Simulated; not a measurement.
# AlBr: geometry and frequencies at several levels

Wanted for AlBr: geometry and frequencies at several levels.

Computed with an electronic-structure code (the levels named in each step, unless a step's input says otherwise).

**Measured values to compare with.**

For the free AlBr molecule in the gas phase, reference works give the equilibrium bond length of the X ¹Σ⁺ ground state as 2.295 Å [1] and, for ²⁷Al⁷⁹Br from the spectroscopic rotational constant, as 2.296 Å [2]. The compiled rotational constant B_e is 0.1592 cm⁻¹ [1]; this fits ²⁷Al⁷⁹Br at the distances above, whereas the heavier ⁸¹Br would lower it by about 0.6 %. The harmonic frequency ω_e of the ground state is 378.2 cm⁻¹ [1]. In the excited A ¹Π state the bond is slightly longer, with r_e = 2.32 Å [1], and ω_e falls to 297.2 cm⁻¹ [1]. Because r_e, B_e and ω_e refer to the minimum of the potential curve, they can be compared with a static calculation without correction for zero-point motion.

Molecular absorption spectrometry places the ultraviolet absorption at 279.0 nm [3], in the region of the A ¹Π ← X ¹Σ⁺ system. The compiled dissociation energy is 4.1 eV [3]; this is an older figure, and later values lie somewhat higher, near 4.4 eV, so it is a poor benchmark for the bond strength. The enthalpy of formation of the gas from the elements at 298.15 K is compiled as 0 ± 5 kcal/mol [4], an old value whose wide uncertainty leaves even its sign open and makes it only a coarse check on calculated thermochemistry.

Sources

[1] a printed reference work, on spectroscopic constants of diatomic molecules
[2] a printed reference work, on spectroscopic constants of diatomic molecules
[3] a printed reference work, on molecular absorption spectrometry of diatomic metal halides
[4] a printed reference work, on thermodynamic tables of gaseous halides and elements

The values used for the comparison:

A printed reference work, data compilation reports, for the gas of AlBr: rotational constant 0.1592 cm⁻¹.

The runs below are set against these values where they give the same quantity.

## (1) Starting point

Bond lengths: Al1–Br2 2.284 Å.

As a file:

```xyz
2

Al    0.0000    0.0000    0.0000
Br    0.0000    0.0000    2.2840
```

## (2) A rough first relaxation, PBE-D4/def2-SVP

Contents of input.yaml:

```yaml
crystal:
  periodic: [false, false, false]
  atoms:
    - { symbol: Al, position_ang: [0.0, 0.0, 0.0] }
    - { symbol: Br, position_ang: [0.0, 0.0, 2.28403] }
basis:
  gaussian: { orbitals: def2-SVP }
hamiltonian:
  xc: pbe
  dispersion: d4
relax:
  f_tol: 0.03
  max_steps: 200
```

Command:

```sh
$ dft run input.yaml --threads 1 --pin off --max-ram 2560MiB --backend cpu --events-out ev --progress --plain --runs-dir out
```

Log, cut to the lines that bear on the results:

```text
Warning: RAYON_NUM_THREADS=1 ignored (pool sized by the plan → 1); use --threads N
[...]
Functional definition: PBE
[...]
538 factors; their error is unknown
[...]
mean field -76619.67769760 eV, -2815.7212207040 hartree, gradient 1.4e-5 eV, S^2 0.000000; 0 other end points of the search recorded, 0 dependent functions left out
[...]
reference -76619.67772430 eV, -2815.7212216851 hartree; 24, 24 occupied and 26, 26 virtual orbitals, 538 factors
relax step   1: F+E_penalty+E_count = -76619.72493763 eV  Δ(F+E_penalty+E_count) = +0.000e0 eV  max|allowed force component| = 5.285e-1 eV/Å  Δτ_max = 0.0000 Å  (23 SCF iters, accepted)
[...]
relax step   2: F+E_penalty+E_count = -76619.73656631 eV  Δ(F+E_penalty+E_count) = -1.163e-2 eV  max|allowed force component| = 9.747e-2 eV/Å  Δτ_max = 0.0189 Å  (27 SCF iters, accepted)
[...]
relax step   3: F+E_penalty+E_count = -76619.73702026 eV  Δ(F+E_penalty+E_count) = -4.540e-4 eV  max|allowed force component| = 2.567e-3 eV/Å  Δτ_max = 0.0046 Å  (29 SCF iters, accepted)
538 factors; their error is unknown
[...]
mean field -76619.68985626 eV, -2815.7216675265 hartree, gradient 5.8e-6 eV, S^2 0.000000; 1 other end points of the search recorded, 0 dependent functions left out
[...]
reference -76619.68988292 eV, -2815.7216685061 hartree; 24, 24 occupied and 26, 26 virtual orbitals, 538 factors
Total energy: -76619.73704691 eV, -2815.7234017509 hartree
Atom 0 at     0.000000    -0.000000    -0.023459 Å, force    -0.000000     0.000000    -0.002567 eV/Å
Atom 1 at    -0.000000     0.000000     2.307489 Å, force    -0.000000     0.000000     0.002567 eV/Å
Dipole moment:    -0.000000    -0.000000    -0.282120 e Å
```

Wall time 2.3 s (1 thread of Intel Xeon Platinum 8375C at 2.90GHz (Ice Lake), shared host); peak memory 0.11 GiB.

Relaxation path:

| step | E - E(step 1) (eV) | largest force component (eV/Å) |
| --- | --- | --- |
| 1 | 0.0000 | 0.5285 |
| 2 | -0.0116 | 0.0975 |
| 3 | -0.0121 | 0.0026 |

Step 1 is the start.

Before: Bond lengths: Al1–Br2 2.284 Å.

After: Bond lengths: Al1–Br2 2.331 Å.

## (3) Relaxation, HF/STO-3G

Contents of input.yaml:

```yaml
crystal:
  periodic: [false, false, false]
  atoms:
    - { symbol: Al, position_ang: [0.0, 0.0, -0.02345887] }
    - { symbol: Br, position_ang: [0.0, 0.0, 2.30748887] }
basis:
  gaussian: { orbitals: STO-3G }
hamiltonian:
  xc: hf
relax:
  f_tol: 0.002
  max_steps: 150
```

Command:

```sh
$ dft run input.yaml --threads 1 --pin off --max-ram 2560MiB --backend cpu --events-out ev --progress --plain --runs-dir out
```

Log, cut to the lines that bear on the results:

```text
Warning: RAYON_NUM_THREADS=1 ignored (pool sized by the plan → 1); use --threads N
[...]
Functional definition: HF
[...]
281 factors; integrals over basis functions are off by at most 8.0e-6 eV
[...]
mean field -75748.85524308 eV, -2783.7190857649 hartree, gradient 2.3e-6 eV, S^2 0.000000; 0 other end points of the search recorded, 0 dependent functions left out
[...]
reference -75748.85524308 eV, -2783.7190857649 hartree; 24, 24 occupied and 3, 3 virtual orbitals, 281 factors
relax step   1: F+E_penalty+E_count = -75748.85524308 eV  Δ(F+E_penalty+E_count) = +0.000e0 eV  max|allowed force component| = 7.977e-1 eV/Å  Δτ_max = 0.0000 Å  (23 SCF iters, accepted)
[...]
relax step   3: F+E_penalty+E_count = -75748.87715106 eV  Δ(F+E_penalty+E_count) = -1.550e-3 eV  max|allowed force component| = 3.025e-3 eV/Å  Δτ_max = 0.0067 Å  (18 SCF iters, accepted)
[...]
relax step   4: F+E_penalty+E_count = -75748.87715134 eV  Δ(F+E_penalty+E_count) = -2.788e-7 eV  max|allowed force component| = 8.981e-6 eV/Å  Δτ_max = 0.0001 Å  (18 SCF iters, accepted)
281 factors; integrals over basis functions are off by at most 7.8e-6 eV
[...]
mean field -75748.87715134 eV, -2783.7198908787 hartree, gradient 4.0e-6 eV, S^2 0.000000; 1 other end points of the search recorded, 0 dependent functions left out
[...]
reference -75748.87715134 eV, -2783.7198908787 hartree; 24, 24 occupied and 3, 3 virtual orbitals, 281 factors
Total energy: -75748.87715134 eV, -2783.7198908787 hartree
Atom 0 at    -0.000000     0.000000     0.003179 Å, force    -0.000000     0.000000    -0.000009 eV/Å
Atom 1 at     0.000000    -0.000000     2.280851 Å, force     0.000000    -0.000000     0.000009 eV/Å
Dipole moment:     0.000000    -0.000000    -0.856238 e Å
```

It took 1 s on 1 thread of Intel Xeon Platinum 8375C at 2.90GHz (Ice Lake), shared host; peak memory 0.092 GiB.

Relaxation path:

| step | E - E(step 1) (eV) | largest force component (eV/Å) |
| --- | --- | --- |
| 1 | 0.0000 | 0.7977 |
| 2 | -0.0204 | 0.2291 |
| 3 | -0.0219 | 0.0030 |
| 4 | -0.0219 | 0.0000 |

Step 1 is the start.

Before: Bond lengths: Al1–Br2 2.331 Å.

After: Bond lengths: Al1–Br2 2.278 Å.

## (4) Frequencies, HF/STO-3G

Contents of input.yaml:

```yaml
crystal:
  periodic: [false, false, false]
  atoms:
    - { symbol: Al, position_ang: [0.0, 0.0, 0.0031792] }
    - { symbol: Br, position_ang: [0.0, 0.0, 2.2808508] }
basis:
  gaussian: { orbitals: STO-3G }
hamiltonian:
  xc: hf
phonons: {}
```

Command:

```sh
$ dft run input.yaml --threads 1 --pin off --max-ram 2560MiB --backend cpu --events-out ev --progress --plain --runs-dir out
```

Log, cut to the lines that bear on the results:

```text
Warning: RAYON_NUM_THREADS=1 ignored (pool sized by the plan → 1); use --threads N
[...]
[... 1 set-up line as earlier in the session ...]
[...]
281 factors; integrals over basis functions are off by at most 7.7e-6 eV
[...]
mean field -75748.87715102 eV, -2783.7198908671 hartree, gradient 2.7e-5 eV, S^2 0.000000; 0 other end points of the search recorded, 0 dependent functions left out
[...]
reference -75748.87715102 eV, -2783.7198908671 hartree; 24, 24 occupied and 3, 3 virtual orbitals, 281 factors
[...]
281 factors; integrals over basis functions are off by at most 7.7e-6 eV
mean field -75748.87715102 eV, -2783.7198908671 hartree, gradient 3.8e-6 eV, S^2 0.000000; 0 other end points of the search recorded, 0 dependent functions left out
[...]
reference -75748.87715102 eV, -2783.7198908671 hartree; 24, 24 occupied and 3, 3 virtual orbitals, 281 factors
[...]
281 factors; integrals over basis functions are off by at most 7.7e-6 eV
[...]
281 factors; integrals over basis functions are off by at most 7.7e-6 eV
mean field -75748.87709993 eV, -2783.7198889893 hartree, gradient 3.8e-6 eV, S^2 0.000000; 0 other end points of the search recorded, 0 dependent functions left out
[...]
reference -75748.87709993 eV, -2783.7198889893 hartree; 24, 24 occupied and 3, 3 virtual orbitals, 281 factors
[...]
281 factors; integrals over basis functions are off by at most 7.7e-6 eV
mean field -75748.87709959 eV, -2783.7198889768 hartree, gradient 3.8e-6 eV, S^2 0.000000; 0 other end points of the search recorded, 0 dependent functions left out
[...]
reference -75748.87709959 eV, -2783.7198889768 hartree; 24, 24 occupied and 3, 3 virtual orbitals, 281 factors
Total energy: -75748.87715102 eV, -2783.7198908671 hartree
Atom 0 at     0.000000     0.000000     0.003179 Å, force     0.000000    -0.000000    -0.000009 eV/Å
Atom 1 at     0.000000     0.000000     2.280851 Å, force    -0.000000     0.000000     0.000009 eV/Å
Dipole moment:    -0.000000    -0.000000    -0.856238 e Å
Vibrations: 470.29 cm⁻¹, zero-point energy 0.029154 eV
```

It took 2.1 s on 1 thread of Intel Xeon Platinum 8375C at 2.90GHz (Ice Lake), shared host; peak memory 0.091 GiB.

Harmonic frequencies (cm⁻¹; negative: imaginary): 470.

## (5) Relaxation, HF/def2-SVP

Contents of input.yaml:

```yaml
crystal:
  periodic: [false, false, false]
  atoms:
    - { symbol: Al, position_ang: [0.0, 0.0, -0.02345887] }
    - { symbol: Br, position_ang: [0.0, 0.0, 2.30748887] }
basis:
  gaussian: { orbitals: def2-SVP }
hamiltonian:
  xc: hf
relax:
  f_tol: 0.002
  max_steps: 150
```

Command:

```sh
$ dft run input.yaml --threads 1 --pin off --max-ram 2560MiB --backend cpu --events-out ev --progress --plain --runs-dir out
```

Log, cut to the lines that bear on the results:

```text
Warning: RAYON_NUM_THREADS=1 ignored (pool sized by the plan → 1); use --threads N
[...]
[... 1 set-up line as earlier in the session ...]
[...]
496 factors; integrals over basis functions are off by at most 2.2e-4 eV
[...]
mean field -76572.87579391 eV, -2814.0012824668 hartree, gradient 2.1e-5 eV, S^2 0.000000; 0 other end points of the search recorded, 0 dependent functions left out
[...]
reference -76572.87579391 eV, -2814.0012824668 hartree; 24, 24 occupied and 26, 26 virtual orbitals, 496 factors
relax step   1: F+E_penalty+E_count = -76572.87579391 eV  Δ(F+E_penalty+E_count) = +0.000e0 eV  max|allowed force component| = 7.138e-2 eV/Å  Δτ_max = 0.0000 Å  (30 SCF iters, accepted)
[...]
relax step   2: F+E_penalty+E_count = -76572.87603425 eV  Δ(F+E_penalty+E_count) = -2.403e-4 eV  max|allowed force component| = 8.658e-3 eV/Å  Δτ_max = 0.0030 Å  (24 SCF iters, accepted)
[...]
relax step   3: F+E_penalty+E_count = -76572.87603778 eV  Δ(F+E_penalty+E_count) = -3.531e-6 eV  max|allowed force component| = 2.602e-5 eV/Å  Δτ_max = 0.0004 Å  (19 SCF iters, accepted)
496 factors; integrals over basis functions are off by at most 2.3e-4 eV
[...]
mean field -76572.87603778 eV, -2814.0012914290 hartree, gradient 2.3e-5 eV, S^2 0.000000; 1 other end points of the search recorded, 0 dependent functions left out
[...]
reference -76572.87603778 eV, -2814.0012914290 hartree; 24, 24 occupied and 26, 26 virtual orbitals, 496 factors
Total energy: -76572.87603778 eV, -2814.0012914290 hartree
Atom 0 at    -0.000000     0.000000    -0.020057 Å, force     0.000000    -0.000000    -0.000026 eV/Å
Atom 1 at     0.000000    -0.000000     2.304087 Å, force    -0.000000     0.000000     0.000026 eV/Å
Dipole moment:    -0.000000     0.000000    -0.362500 e Å
```

Wall time 1.7 s (1 thread of Intel Xeon Platinum 8375C at 2.90GHz (Ice Lake), shared host); peak memory 0.11 GiB.

The steps of the relaxation:

| step | E - E(step 1) (eV) | largest force component (eV/Å) |
| --- | --- | --- |
| 1 | 0.0000 | 0.0714 |
| 2 | -0.0002 | 0.0087 |
| 3 | -0.0002 | 0.0000 |

Step 1 is the start.

Before: Bond lengths: Al1–Br2 2.331 Å.

After: Bond lengths: Al1–Br2 2.324 Å.

## (6) Frequencies, HF/def2-SVP

Contents of input.yaml:

```yaml
crystal:
  periodic: [false, false, false]
  atoms:
    - { symbol: Al, position_ang: [0.0, 0.0, -0.02005652] }
    - { symbol: Br, position_ang: [0.0, 0.0, 2.30408652] }
basis:
  gaussian: { orbitals: def2-SVP }
hamiltonian:
  xc: hf
phonons: {}
```

Command:

```sh
$ dft run input.yaml --threads 1 --pin off --max-ram 2560MiB --backend cpu --events-out ev --progress --plain --runs-dir out
```

Log, cut to the lines that bear on the results:

```text
Warning: RAYON_NUM_THREADS=1 ignored (pool sized by the plan → 1); use --threads N
[...]
[... 1 set-up line as earlier in the session ...]
[...]
496 factors; integrals over basis functions are off by at most 2.3e-4 eV
[...]
mean field -76572.87603778 eV, -2814.0012914289 hartree, gradient 2.1e-5 eV, S^2 0.000000; 0 other end points of the search recorded, 0 dependent functions left out
[...]
reference -76572.87603778 eV, -2814.0012914289 hartree; 24, 24 occupied and 26, 26 virtual orbitals, 496 factors
[...]
496 factors; integrals over basis functions are off by at most 2.3e-4 eV
[...]
mean field -76572.87603778 eV, -2814.0012914289 hartree, gradient 1.4e-6 eV, S^2 0.000000; 0 other end points of the search recorded, 0 dependent functions left out
[...]
reference -76572.87603778 eV, -2814.0012914289 hartree; 24, 24 occupied and 26, 26 virtual orbitals, 496 factors
[...]
496 factors; integrals over basis functions are off by at most 2.3e-4 eV
[...]
496 factors; integrals over basis functions are off by at most 2.3e-4 eV
mean field -76572.87600471 eV, -2814.0012902137 hartree, gradient 2.5e-6 eV, S^2 0.000000; 0 other end points of the search recorded, 0 dependent functions left out
[...]
reference -76572.87600471 eV, -2814.0012902137 hartree; 24, 24 occupied and 26, 26 virtual orbitals, 496 factors
[...]
496 factors; integrals over basis functions are off by at most 2.3e-4 eV
[...]
mean field -76572.87600436 eV, -2814.0012902006 hartree, gradient 2.9e-6 eV, S^2 0.000000; 0 other end points of the search recorded, 0 dependent functions left out
[...]
reference -76572.87600436 eV, -2814.0012902006 hartree; 24, 24 occupied and 26, 26 virtual orbitals, 496 factors
Total energy: -76572.87603778 eV, -2814.0012914289 hartree
Atom 0 at     0.000000     0.000000    -0.020057 Å, force     0.000000    -0.000000    -0.000026 eV/Å
Atom 1 at     0.000000     0.000000     2.304087 Å, force    -0.000000     0.000000     0.000026 eV/Å
Dipole moment:    -0.000000    -0.000000    -0.362500 e Å
Vibrations: 378.72 cm⁻¹, zero-point energy 0.023477 eV
```

Run time: 4.6 s. Hardware: 1 thread of Intel Xeon Platinum 8375C at 2.90GHz (Ice Lake), shared host; peak memory 0.11 GiB.

Harmonic frequencies (cm⁻¹; negative: imaginary): 379.

## (7) Relaxation, LDA/def2-SVP

Contents of input.yaml:

```yaml
crystal:
  periodic: [false, false, false]
  atoms:
    - { symbol: Al, position_ang: [0.0, 0.0, -0.02345887] }
    - { symbol: Br, position_ang: [0.0, 0.0, 2.30748887] }
basis:
  gaussian: { orbitals: def2-SVP }
hamiltonian:
  xc: lda
relax:
  f_tol: 0.002
  max_steps: 150
```

Command:

```sh
$ dft run input.yaml --threads 1 --pin off --max-ram 2560MiB --backend cpu --events-out ev --progress --plain --runs-dir out
```

Log, cut to the lines that bear on the results:

```text
Warning: RAYON_NUM_THREADS=1 ignored (pool sized by the plan → 1); use --threads N
[...]
Functional definition: SPW92
[...]
538 factors; their error is unknown
[...]
mean field -76508.35421462 eV, -2811.6301581621 hartree, gradient 2.0e-5 eV, S^2 0.000000; 0 other end points of the search recorded, 0 dependent functions left out
[...]
reference -76508.35423981 eV, -2811.6301590878 hartree; 24, 24 occupied and 26, 26 virtual orbitals, 538 factors
relax step   1: F+E_penalty+E_count = -76508.35421462 eV  Δ(F+E_penalty+E_count) = +0.000e0 eV  max|allowed force component| = 3.110e-1 eV/Å  Δτ_max = 0.0000 Å  (23 SCF iters, accepted)
[...]
relax step   2: F+E_penalty+E_count = -76508.35888181 eV  Δ(F+E_penalty+E_count) = -4.667e-3 eV  max|allowed force component| = 4.207e-2 eV/Å  Δτ_max = 0.0130 Å  (26 SCF iters, accepted)
[...]
relax step   3: F+E_penalty+E_count = -76508.35896290 eV  Δ(F+E_penalty+E_count) = -8.108e-5 eV  max|allowed force component| = 6.186e-4 eV/Å  Δτ_max = 0.0020 Å  (28 SCF iters, accepted)
538 factors; their error is unknown
[...]
mean field -76508.35896290 eV, -2811.6303326581 hartree, gradient 6.2e-6 eV, S^2 0.000000; 1 other end points of the search recorded, 0 dependent functions left out
[...]
reference -76508.35898810 eV, -2811.6303335845 hartree; 24, 24 occupied and 26, 26 virtual orbitals, 538 factors
Total energy: -76508.35898810 eV, -2811.6303335845 hartree
Atom 0 at    -0.000000     0.000000    -0.008464 Å, force    -0.000000     0.000000    -0.000619 eV/Å
Atom 1 at     0.000000    -0.000000     2.292494 Å, force     0.000000    -0.000000     0.000619 eV/Å
Dipole moment:     0.000000    -0.000000    -0.258690 e Å
```

Wall time 1.6 s (1 thread of Intel Xeon Platinum 8375C at 2.90GHz (Ice Lake), shared host); peak memory 0.11 GiB.

The steps of the relaxation:

```csv
step,E - E(step 1) (eV),largest force component (eV/Å)
1,0.0000,0.3110
2,-0.0047,0.0421
3,-0.0047,0.0006
```

Step 1 is the start.

Before: Bond lengths: Al1–Br2 2.331 Å.

After: Bond lengths: Al1–Br2 2.301 Å.

## (8) Frequencies, LDA/def2-SVP

Contents of input.yaml:

```yaml
crystal:
  periodic: [false, false, false]
  atoms:
    - { symbol: Al, position_ang: [0.0, 0.0, -0.00846376] }
    - { symbol: Br, position_ang: [0.0, 0.0, 2.29249376] }
basis:
  gaussian: { orbitals: def2-SVP }
hamiltonian:
  xc: lda
phonons: {}
```

Command:

```sh
$ dft run input.yaml --threads 1 --pin off --max-ram 2560MiB --backend cpu --events-out ev --progress --plain --runs-dir out
```

Log, cut to the lines that bear on the results:

```text
Warning: RAYON_NUM_THREADS=1 ignored (pool sized by the plan → 1); use --threads N
[...]
[... 1 set-up line as earlier in the session ...]
[...]
538 factors; their error is unknown
[...]
mean field -76508.35896290 eV, -2811.6303326581 hartree, gradient 1.7e-5 eV, S^2 0.000000; 0 other end points of the search recorded, 0 dependent functions left out
[...]
reference -76508.35898810 eV, -2811.6303335845 hartree; 24, 24 occupied and 26, 26 virtual orbitals, 538 factors
[...]
538 factors; their error is unknown
[...]
mean field -76508.35896290 eV, -2811.6303326582 hartree, gradient 1.8e-6 eV, S^2 0.000000; 0 other end points of the search recorded, 0 dependent functions left out
[...]
reference -76508.35898810 eV, -2811.6303335845 hartree; 24, 24 occupied and 26, 26 virtual orbitals, 538 factors
[...]
538 factors; their error is unknown
[...]
538 factors; their error is unknown
mean field -76508.35893010 eV, -2811.6303314529 hartree, gradient 1.2e-6 eV, S^2 0.000000; 0 other end points of the search recorded, 0 dependent functions left out
[...]
reference -76508.35895530 eV, -2811.6303323791 hartree; 24, 24 occupied and 26, 26 virtual orbitals, 538 factors
[...]
538 factors; their error is unknown
[...]
mean field -76508.35892678 eV, -2811.6303313308 hartree, gradient 1.7e-6 eV, S^2 0.000000; 0 other end points of the search recorded, 0 dependent functions left out
[...]
reference -76508.35895199 eV, -2811.6303322572 hartree; 24, 24 occupied and 26, 26 virtual orbitals, 538 factors
Total energy: -76508.35898810 eV, -2811.6303335845 hartree
Atom 0 at     0.000000     0.000000    -0.008464 Å, force    -0.000000     0.000000    -0.000619 eV/Å
Atom 1 at     0.000000     0.000000     2.292494 Å, force     0.000000    -0.000000     0.000619 eV/Å
Dipole moment:     0.000000    -0.000000    -0.258691 e Å
Vibrations: 385.56 cm⁻¹, zero-point energy 0.023902 eV
```

Wall time 4.2 s (1 thread of Intel Xeon Platinum 8375C at 2.90GHz (Ice Lake), shared host); peak memory 0.11 GiB.

Harmonic frequencies (cm⁻¹; negative: imaginary): 386.

## (9) Relaxation, PBE-D4/def2-SVP

Contents of input.yaml:

```yaml
crystal:
  periodic: [false, false, false]
  atoms:
    - { symbol: Al, position_ang: [0.0, 0.0, -0.02345887] }
    - { symbol: Br, position_ang: [0.0, 0.0, 2.30748887] }
basis:
  gaussian: { orbitals: def2-SVP }
hamiltonian:
  xc: pbe
  dispersion: d4
relax:
  f_tol: 0.002
  max_steps: 150
```

Command:

```sh
$ dft run input.yaml --threads 1 --pin off --max-ram 2560MiB --backend cpu --events-out ev --progress --plain --runs-dir out
```

Log, cut to the lines that bear on the results:

```text
Warning: RAYON_NUM_THREADS=1 ignored (pool sized by the plan → 1); use --threads N
[...]
[... 1 set-up line as earlier in the session ...]
[...]
538 factors; their error is unknown
[...]
mean field -76619.68985626 eV, -2815.7216675265 hartree, gradient 1.5e-5 eV, S^2 0.000000; 0 other end points of the search recorded, 0 dependent functions left out
[...]
reference -76619.68988292 eV, -2815.7216685061 hartree; 24, 24 occupied and 26, 26 virtual orbitals, 538 factors
relax step   1: F+E_penalty+E_count = -76619.73702026 eV  Δ(F+E_penalty+E_count) = +0.000e0 eV  max|allowed force component| = 2.567e-3 eV/Å  Δτ_max = 0.0000 Å  (23 SCF iters, accepted)
[...]
relax step   2: F+E_penalty+E_count = -76619.73702057 eV  Δ(F+E_penalty+E_count) = -3.162e-7 eV  max|allowed force component| = 3.700e-4 eV/Å  Δτ_max = 0.0001 Å  (16 SCF iters, accepted)
538 factors; their error is unknown
[...]
mean field -76619.68985695 eV, -2815.7216675517 hartree, gradient 1.3e-5 eV, S^2 0.000000; 1 other end points of the search recorded, 0 dependent functions left out
[...]
reference -76619.68988360 eV, -2815.7216685312 hartree; 24, 24 occupied and 26, 26 virtual orbitals, 538 factors
Total energy: -76619.73704723 eV, -2815.7234017625 hartree
Atom 0 at    -0.000000     0.000000    -0.023567 Å, force    -0.000000     0.000000    -0.000370 eV/Å
Atom 1 at     0.000000    -0.000000     2.307597 Å, force     0.000000    -0.000000     0.000370 eV/Å
Dipole moment:    -0.000000     0.000000    -0.282395 e Å
```

It took 1.6 s on 1 thread of Intel Xeon Platinum 8375C at 2.90GHz (Ice Lake), shared host; peak memory 0.12 GiB.

Step by step:

| step | energy from step 1 (eV) | largest force component (eV/Å) |
| --- | --- | --- |
| 1 | 0.0000 | 0.0026 |
| 2 | 0.0000 | 0.0004 |

Step 1 is the start.

Before: Bond lengths: Al1–Br2 2.331 Å.

After: Bond lengths: Al1–Br2 2.331 Å.

(Part 1 of 2 ends here.)
